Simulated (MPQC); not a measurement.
# H2Te (TeH2): HF/STO-3G

Aim: the energy difference between two shapes of H2Te (TeH2) at HF/STO-3G, from 2 runs. 

The calculation is run with MPQC 2.3.1.

5 further runs of the same task are left out: 2 that didn't finish, 3 set aside as unsound or not needed.

**What is known from experiment.**

Hydrogen telluride, H₂Te: measured properties of the free molecule

Q: How long is the Te–H bond?
A: Reference works give 1.653 Å for the gas, an r₀ value for the ground state from infrared spectroscopy [1], and 1.658 Å [5]. A third compiled figure, 169 pm [6], is old and too long; the usual length is about 1.66 Å. The two shorter values suit a general check of a computed geometry, but their 0.005 Å difference is not a fine test.

Q: What is the H–Te–H angle?
A: It is close to a right angle. Compiled values for the gas are 90.3° [2] and, for the r₀ structure, 90.2° [4]. An older value of 89.5 ± 1° [3] covers both within its uncertainty.

Q: What are the rotational constants?
A: For the ground vibrational level, a reference work lists A₀ = 6.248, B₀ = 6.097 and C₀ = 3.036 cm⁻¹ [4]. A₀ and B₀ differ by only 0.151 cm⁻¹, so the molecule is close to an oblate symmetric top.

Q: Where does the bending vibration lie?
A: The compiled value for ν₂ in the electronic ground state, X ¹A₁, is 860.79 cm⁻¹, from infrared spectroscopy of the gas [1]. This is an observed, anharmonic frequency; a calculated harmonic one should lie higher, by roughly 2 %.

Q: How much energy removes the first electron?
A: The first ionisation potential is 9.138 eV, a reference-work value taken from the limit of a Rydberg series in the ultraviolet absorption of the gas [1]. The matching calculated quantity is the energy difference between ion and molecule, not an orbital energy.

Sources

[1] a printed reference work, on molecular constants of electronic states of triatomic hydrides
[2] a printed reference work, on bond lengths and angles of gas-phase molecules
[3] a printed reference work, on bond angles and ionic crystal lattice energies
[4] a printed reference work, on rotational constants and geometry of small molecules
[5] a printed reference work, on equilibrium geometries of small hydride molecules
[6] a printed reference work, on bonding and hybridisation in main-group hydrides

The runs below aren't set against these values.

## 1. The system as given

The species is H2Te (3 atoms), meant as a singlet with charge 0. SMILES: `[H][Te][H]`. Geometry: a GFN2-xTB relaxation, a rough one for these elements and not checked as a minimum.

Bond lengths: Te1–H2 1.641 Å, Te1–H3 1.641 Å. Angles: H2–Te1–H3 87.9°.

## 2. Energy and gradient at HF/STO-3G

Contents of mol.in:

```
% emacs should use -*- KeyVal -*- mode
molecule<Molecule>: (
  symmetry = c1
  unit = bohr
  { atoms geometry } = {
    Te [ 0.00924076  -0.01526899  -1.48891521 ]
    H  [ 2.14720131  -0.03116158   0.75808253 ]
    H  [ -2.15644207   0.04643057   0.73083268 ]
  }
)
basis<GaussianBasisSet>: (
  name = "STO-3G"
  molecule = $:molecule
  basisdir = "."
  puream = no
)
mpqc: (
  checkpoint = no
  savestate = no
  restart = no
  do_energy = yes
  do_gradient = yes
  optimize = no
  mole<CLHF>: (
    molecule = $:molecule
    basis = $:basis
    total_charge = 0
    memory = 1000000000
    print_evals = yes
    maxiter = 80
  )
)
```

The basis set STO-3G is read from a file made from the Basis Set Exchange's data (not shown).

Command:

```sh
$ mpqc -o mol.out mol.in
```

Log, cut to the lines that bear on the results:

```text
MPQC: Massively Parallel Quantum Chemistry
[...]
  CLSCF::init: total charge = 0
[...]
  nbasis = 31
[...]
  iter     1 energy = -6547.1529928531 delta = 9.49693e-01
[...]
  LUMO is    28   A =   0.300460
  total scf energy = -6551.9022505963
[...]
Value of the MolecularEnergy: -6551.9022505963
  Gradient of the MolecularEnergy:
      1    0.0001499956
      2   -0.0001982736
      3   -0.0192806035
      4    0.0012901922
      5    0.0000743634
      6    0.0096332046
      7   -0.0014401878
      8    0.0001239102
      9    0.0096473989
  Function Parameters:
    value_accuracy    = 1.386452e-09 (1.000000e-08) (computed)
[...]
      symmetry = c1
[...]
```

It took 0.9 s on 1 thread of Intel Xeon at 2.50GHz (Skylake/Cascade Lake), shared host.

## 3. The distorted shape at the same level

Contents of run.in:

```
% emacs should use -*- KeyVal -*- mode
molecule<Molecule>: (
  symmetry = c1
  unit = bohr
  { atoms geometry } = {
    Te [ 0.05561653 0.09159314 -1.65444766 ]
    H  [ 2.18305697 0.08757558 0.59039957 ]
    H  [ -1.99855734 0.01831712 0.71915795 ]
  }
)
basis<GaussianBasisSet>: (
  name = "STO-3G"
  molecule = $:molecule
  basisdir = "."
  puream = no
)
mpqc: (
  checkpoint = no
  savestate = no
  restart = no
  do_energy = yes
  do_gradient = yes
  optimize = no
  mole<CLHF>: (
    molecule = $:molecule
    basis = $:basis
    total_charge = 0
    memory = 1000000000
    print_evals = yes
    maxiter = 80
  )
)
```

The basis set STO-3G is read from a file made from the Basis Set Exchange's data (not shown).

Command:

```sh
$ mpqc -o run.out run.in
```

Log, cut to the lines that bear on the results:

```text
MPQC: Massively Parallel Quantum Chemistry
[...]
  CLSCF::init: total charge = 0
[...]
  nbasis = 31
[...]
  iter     1 energy = -6547.1457587692 delta = 9.49717e-01
[...]
  LUMO is    28   A =   0.288501
  total scf energy = -6551.9002716167
[...]
Value of the MolecularEnergy: -6551.9002716167
  Gradient of the MolecularEnergy:
      1    0.0068025860
      2    0.0006291266
      3   -0.0306067520
      4   -0.0041470280
      5   -0.0002585329
      6    0.0113015915
      7   -0.0026555580
      8   -0.0003705937
      9    0.0193051605
  Function Parameters:
    value_accuracy    = 1.224722e-09 (1.000000e-08) (computed)
[...]
      symmetry = c1
[...]
```

Wall time 0.91 s (1 thread of Intel Xeon at 2.50GHz (Skylake/Cascade Lake), shared host).

## 4. What came out

Level: HF/STO-3G.

```
                                 quantity           value
                first shape: total energy  -6551.90225 Eh
                 first shape: HOMO energy        -6.66 eV
                 first shape: LUMO energy         8.18 eV
               first shape: HOMO–LUMO gap        14.84 eV
    first shape: largest force on an atom      0.992 eV/Å
            distorted shape: total energy  -6551.90027 Eh
             distorted shape: HOMO energy        -6.66 eV
             distorted shape: LUMO energy         7.85 eV
           distorted shape: HOMO–LUMO gap        14.51 eV
distorted shape: largest force on an atom      1.613 eV/Å
   energy change with the atoms displaced        0.054 eV
```

What this shows: With the atoms displaced the energy rises by 0.05 eV (5.2 kJ/mol). The first shape isn't relaxed at this level, so the change isn't measured from a minimum. The minimal basis adds a large error of its own. The largest force (first shape) is 0.99 eV/Å: the shape isn't a stationary point for this species at this level. Relativity is left out (first shape) although the molecule holds a heavy atom. Relativity is left out (distorted shape) although the molecule holds a heavy atom.
